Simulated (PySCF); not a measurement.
# AsH3: electronic structure in real space, part 3 of 4

For AsH3, the scripts below compute its lowest excited states, localise its valence orbitals, analyse its density (charges, bond critical points, surface potential), see where an electron leaves and enters and pull one bond apart with RHF, UHF and CASSCF.

PySCF 2.14.0; Gaussian basis, gas phase. The steps go on from the part before.

**8. Removing and adding an electron (HF/def2-svp)**

File input.py:

```python
import numpy as np
from pyscf import gto, scf, dft
from pyscf.scf import atom_ks, atom_hf
from scipy.linalg import block_diag

def solve(mol, dm0=None, hcore=None):
    mf = scf.UHF(mol) if mol.spin else scf.RHF(mol)
    mf = mf.density_fit(auxbasis='def2-universal-jkfit')
    mf.conv_tol, mf.max_cycle = 1e-8, 80
    if hcore is not None:
        mf.get_hcore = lambda *args: hcore
    mf.kernel(dm0)
    if not mf.converged:
        mf = mf.newton().run(mf.mo_coeff, mf.mo_occ, max_cycle=30)
    assert mf.converged, 'SCF not converged'
    return mf

mol = gto.M(atom='''
As    -0.00002     0.00002    -0.07290
H      0.31435    -1.17234     0.80144
H      0.85815     0.85785     0.80198
H     -1.17198     0.31369     0.80222
''', basis='def2-svp', charge=0, spin=0, verbose=4)
mf = solve(mol)
out = dict(e0=mf.e_tot, dm0=mf.make_rdm1(), c=mf.mo_coeff, occ=mf.mo_occ, eps=mf.mo_energy)
for name, dq, spin in [('cation', 1, 1), ('anion', -1, 1)]:
    ion = mol.copy().set(charge=mol.charge + dq, spin=spin).build()
    mi = solve(ion)
    if spin and dq > 0 and mol.nao < 130:
        c, _, stable, _ = mi.stability(return_status=True)
        if not stable:
            mi = solve(ion, mi.make_rdm1(c, mi.mo_occ))
    print(name, 'vertical energy change / eV', (mi.e_tot - mf.e_tot) * 27.211386)
    out.update({'e_' + name: mi.e_tot, 'dm_' + name: mi.make_rdm1(), 's2_' + name: mi.spin_square()[0], 'eps_' + name: mi.mo_energy, 'occ_' + name: mi.mo_occ})
# spherically averaged free atoms, for the promolecule
atm = scf.atom_hf.get_atm_nrhf(mol)
pro = block_diag(*[(atm[a[0]][2] * atm[a[0]][3]) @ atm[a[0]][2].T for a in mol._atom])
np.savez('result.npz', pro=pro, **out)
```

Started as:

```console
> OMP_NUM_THREADS=1 python input.py
```

Standard output:

```text
[ENV] PYSCF_TMPDIR <dir>
[ENV] PYSCF_MAX_MEMORY 1650
[INPUT] verbose = 4
[INPUT] num. atoms = 4
[INPUT] num. electrons = 36
[INPUT] charge = 0
[INPUT] spin (= nelec alpha-beta = 2S) = 0
[INPUT] symmetry False subgroup None
[INPUT] Mole.unit = angstrom
[INPUT] Symbol           X                Y                Z      unit          X                Y                Z       unit  Magmom
[INPUT]  1 As    -0.000020000000   0.000020000000  -0.072900000000 AA   -0.000037794522   0.000037794522  -0.137761034481 Bohr   0.0
[INPUT]  2 H      0.314350000000  -1.172340000000   0.801440000000 AA    0.594035407257  -2.215401524873   1.514502105271 Bohr   0.0
[INPUT]  3 H      0.858150000000   0.857850000000   0.801980000000 AA    1.621668473796   1.621101555958   1.515522557379 Bohr   0.0
[INPUT]  4 H     -1.171980000000   0.313690000000   0.802220000000 AA   -2.214721223468   0.592788188015   1.515976091649 Bohr   0.0

nuclear repulsion = 35.7766618616907
number of shells = 21
number of NR pGTOs = 95
number of NR cGTOs = 47
basis = def2-svp
ecp = {}

******** <class 'pyscf.df.df_jk.DFRHF'> ********
method = DFRHF
initial guess = minao
damping factor = 0
level_shift factor = 0
DIIS = <class 'pyscf.scf.diis.CDIIS'>
diis_start_cycle = 1
diis_space = 8
diis_damp = 0
SCF conv_tol = 1e-08
SCF conv_tol_grad = None
SCF max_cycles = 80
direct_scf = False
Set gradient conv threshold to 0.0001
Initial guess from minao.
******** <class 'pyscf.df.df.DF'> ********
auxbasis = def2-universal-jkfit
init E= -2234.6618814333
[... the frontier-level lines of each cycle are left out ...]
cycle= 1 E= -2235.63708322827  delta_E= -0.975  |g|= 0.145  |ddm|= 1.62
cycle= 2 E= -2235.6478911394  delta_E= -0.0108  |g|= 0.0423  |ddm|= 0.197
cycle= 3 E= -2235.64890449449  delta_E= -0.00101  |g|= 0.0133  |ddm|= 0.0771
cycle= 4 E= -2235.64900803155  delta_E= -0.000104  |g|= 0.0037  |ddm|= 0.0288
cycle= 5 E= -2235.64901364348  delta_E= -5.61e-06  |g|= 0.000998  |ddm|= 0.00682
cycle= 6 E= -2235.64901427398  delta_E= -6.31e-07  |g|= 0.000136  |ddm|= 0.00337
cycle= 7 E= -2235.64901428497  delta_E= -1.1e-08  |g|= 2.51e-05  |ddm|= 0.000389
cycle= 8 E= -2235.64901428534  delta_E= -3.72e-10  |g|= 3.74e-06  |ddm|= 7.81e-05
Extra cycle  E= -2235.64901428535  delta_E= -4.55e-12  |g|= 1.52e-06  |ddm|= 1.35e-05
converged SCF energy = -2235.64901428535

******** <class 'pyscf.df.df_jk.DFUHF'> ********
method = DFUHF
initial guess = minao
damping factor = 0
level_shift factor = 0
DIIS = <class 'pyscf.scf.diis.CDIIS'>
diis_start_cycle = 1
diis_space = 8
diis_damp = 0
SCF conv_tol = 1e-08
SCF conv_tol_grad = None
SCF max_cycles = 80
direct_scf = False
number electrons alpha = 18  beta = 17
Set gradient conv threshold to 0.0001
******** <class 'pyscf.df.df.DF'> ********
auxbasis = def2-universal-jkfit
init E= -2234.6618814333


cycle= 1 E= -2235.25092261534  delta_E= -0.589  |g|= 0.219  |ddm|= 1.24
cycle= 2 E= -2235.29143671169  delta_E= -0.0405  |g|= 0.0955  |ddm|= 0.506
cycle= 3 E= -2235.29450233603  delta_E= -0.00307  |g|= 0.0305  |ddm|= 0.0981
cycle= 4 E= -2235.29510847103  delta_E= -0.000606  |g|= 0.00733  |ddm|= 0.0499
cycle= 5 E= -2235.29519154035  delta_E= -8.31e-05  |g|= 0.00187  |ddm|= 0.0206
cycle= 6 E= -2235.29519879757  delta_E= -7.26e-06  |g|= 0.000766  |ddm|= 0.00502
cycle= 7 E= -2235.29520056352  delta_E= -1.77e-06  |g|= 0.000432  |ddm|= 0.00221
cycle= 8 E= -2235.29520133532  delta_E= -7.72e-07  |g|= 0.000193  |ddm|= 0.00189
cycle= 9 E= -2235.29520149847  delta_E= -1.63e-07  |g|= 4.6e-05  |ddm|= 0.00119
cycle= 10 E= -2235.29520150349  delta_E= -5.01e-09  |g|= 9.02e-06  |ddm|= 0.000203
Extra cycle  E= -2235.29520150358  delta_E= -9.23e-11  |g|= 4.21e-06  |ddm|= 1.3e-05
converged SCF energy = -2235.29520150358  <S^2> = 0.75383459  2S+1 = 2.0038309
uhf_internal: lowest eigs of H = [0.19638581 0.19639521 0.34131954]
<class 'pyscf.df.df_jk.DFUHF'> wavefunction is stable in the internal stability analysis
cation vertical energy change / eV 9.627736176381028

******** <class 'pyscf.df.df_jk.DFUHF'> ********
method = DFUHF
initial guess = minao
damping factor = 0
level_shift factor = 0
DIIS = <class 'pyscf.scf.diis.CDIIS'>
diis_start_cycle = 1
diis_space = 8
diis_damp = 0
SCF conv_tol = 1e-08
SCF conv_tol_grad = None
SCF max_cycles = 80
direct_scf = False
number electrons alpha = 19  beta = 18
Set gradient conv threshold to 0.0001
******** <class 'pyscf.df.df.DF'> ********
auxbasis = def2-universal-jkfit
init E= -2234.6618814333




cycle= 1 E= -2235.4897619368  delta_E= -0.828  |g|= 0.138  |ddm|= 3.29
cycle= 2 E= -2235.50869619988  delta_E= -0.0189  |g|= 0.0586  |ddm|= 0.656
cycle= 3 E= -2235.5105797216  delta_E= -0.00188  |g|= 0.0232  |ddm|= 0.135
cycle= 4 E= -2235.51100188504  delta_E= -0.000422  |g|= 0.00697  |ddm|= 0.0622
cycle= 5 E= -2235.51109486081  delta_E= -9.3e-05  |g|= 0.0022  |ddm|= 0.0374
cycle= 6 E= -2235.51110754102  delta_E= -1.27e-05  |g|= 0.000774  |ddm|= 0.0188
cycle= 7 E= -2235.51110983577  delta_E= -2.29e-06  |g|= 0.00041  |ddm|= 0.0115
cycle= 8 E= -2235.51111079104  delta_E= -9.55e-07  |g|= 0.000233  |ddm|= 0.0109
cycle= 9 E= -2235.51111122463  delta_E= -4.34e-07  |g|= 0.000134  |ddm|= 0.00998
cycle= 10 E= -2235.51111140906  delta_E= -1.84e-07  |g|= 8.49e-05  |ddm|= 0.00777
cycle= 11 E= -2235.51111149844  delta_E= -8.94e-08  |g|= 6.5e-05  |ddm|= 0.00559
cycle= 12 E= -2235.51111156058  delta_E= -6.21e-08  |g|= 5.54e-05  |ddm|= 0.00419
cycle= 13 E= -2235.5111116157  delta_E= -5.51e-08  |g|= 5.11e-05  |ddm|= 0.00379
cycle= 14 E= -2235.5111116472  delta_E= -3.15e-08  |g|= 5.04e-05  |ddm|= 0.002
cycle= 15 E= -2235.51111166831  delta_E= -2.11e-08  |g|= 5.04e-05  |ddm|= 0.0012
cycle= 16 E= -2235.51111164925  delta_E= 1.91e-08  |g|= 5.03e-05  |ddm|= 0.00105
cycle= 17 E= -2235.51111143775  delta_E= 2.12e-07  |g|= 4.91e-05  |ddm|= 0.0118
cycle= 18 E= -2235.51111034364  delta_E= 1.09e-06  |g|= 4.61e-05  |ddm|= 0.0677
cycle= 19 E= -2235.51111025485  delta_E= 8.88e-08  |g|= 4.39e-05  |ddm|= 0.00609
cycle= 20 E= -2235.51110911398  delta_E= 1.14e-06  |g|= 7.04e-05  |ddm|= 0.0927
cycle= 21 E= -2235.51110870074  delta_E= 4.13e-07  |g|= 0.000154  |ddm|= 0.0433
cycle= 22 E= -2235.5111084271  delta_E= 2.74e-07  |g|= 0.000165  |ddm|= 0.0378
cycle= 23 E= -2235.51110840298  delta_E= 2.41e-08  |g|= 0.000156  |ddm|= 0.00453
cycle= 24 E= -2235.51110839314  delta_E= 9.84e-09  |g|= 0.000152  |ddm|= 0.0019
cycle= 25 E= -2235.51110837633  delta_E= 1.68e-08  |g|= 0.00015  |ddm|= 0.003
cycle= 26 E= -2235.51110873836  delta_E= -3.62e-07  |g|= 7.76e-05  |ddm|= 0.0494
cycle= 27 E= -2235.51110884122  delta_E= -1.03e-07  |g|= 5.58e-05  |ddm|= 0.0119
cycle= 28 E= -2235.51110900705  delta_E= -1.66e-07  |g|= 3.46e-05  |ddm|= 0.0179
cycle= 29 E= -2235.51110898346  delta_E= 2.36e-08  |g|= 2.85e-05  |ddm|= 0.00275
cycle= 30 E= -2235.51110831915  delta_E= 6.64e-07  |g|= 2.86e-05  |ddm|= 0.0936
cycle= 31 E= -2235.51110808553  delta_E= 2.34e-07  |g|= 3.3e-05  |ddm|= 0.0811
cycle= 32 E= -2235.51110807986  delta_E= 5.68e-09  |g|= 4.71e-06  |ddm|= 0.0245
Extra cycle  E= -2235.51110807992  delta_E= -6e-11  |g|= 3.43e-06  |ddm|= 8.96e-05
converged SCF energy = -2235.51110807992  <S^2> = 0.76359479  2S+1 = 2.0135489
anion vertical energy change / eV 3.752618987806692
Spherically averaged atomic HF for {'H', 'As'}

******** <class 'pyscf.scf.atom_hf.AtomSphAverageRHF'> ********
method = AtomSphAverageRHF
initial guess = minao
damping factor = 0
level_shift factor = 0
DIIS = <class 'pyscf.scf.diis.CDIIS'>
diis_start_cycle = 1
diis_space = 8
diis_damp = 0
SCF conv_tol = 1e-09
SCF conv_tol_grad = None
SCF max_cycles = 50
direct_scf = True
direct_scf_tol = 1e-13
atom = As
Set gradient conv threshold to 3.16228e-05
init E= -2232.81396677706
cycle= 1 E= -2233.59406085104  delta_E= -0.78  |g|=    0  |ddm|= 0.26
cycle= 2 E= -2233.59412917979  delta_E= -6.83e-05  |g|=    0  |ddm|= 0.0128
cycle= 3 E= -2233.59413854148  delta_E= -9.36e-06  |g|=    0  |ddm|= 0.00648
cycle= 4 E= -2233.59413882075  delta_E= -2.79e-07  |g|=    0  |ddm|= 0.000496
cycle= 5 E= -2233.59413882111  delta_E= -3.68e-10  |g|=    0  |ddm|= 3.65e-05
Extra cycle  E= -2233.59413882112  delta_E= -4.09e-12  |g|=    0  |ddm|= 1.34e-05
Atomic HF for atom  As  converged. SCF energy = -2233.59413882112

******** 1 electron system ********
Atomic HF for atom  H  converged. SCF energy = -0.499278405714347
```

Wall time 1.6 s (1 thread of Intel Xeon 6975P-C (Granite Rapids), shared host); peak memory 0.22 GiB.

**9. Analysis of result.npz**

Fukui function at fixed geometry.

f⁻ (Hirshfeld-condensed), largest first: As1 (0.64) and H2, H3 and H4 (0.12 each); the vertical ionisation energy is 9.63 eV. Orbital relaxation makes it negative in places (0.11 e in all).

| atom | f⁻ | charge |
| --- | --- | --- |
| As1 | +0.64 | +0.09 |
| H2 | +0.12 | −0.03 |
| H3 | +0.12 | −0.03 |
| H4 | +0.12 | −0.03 |

[end of part 3 of 4]
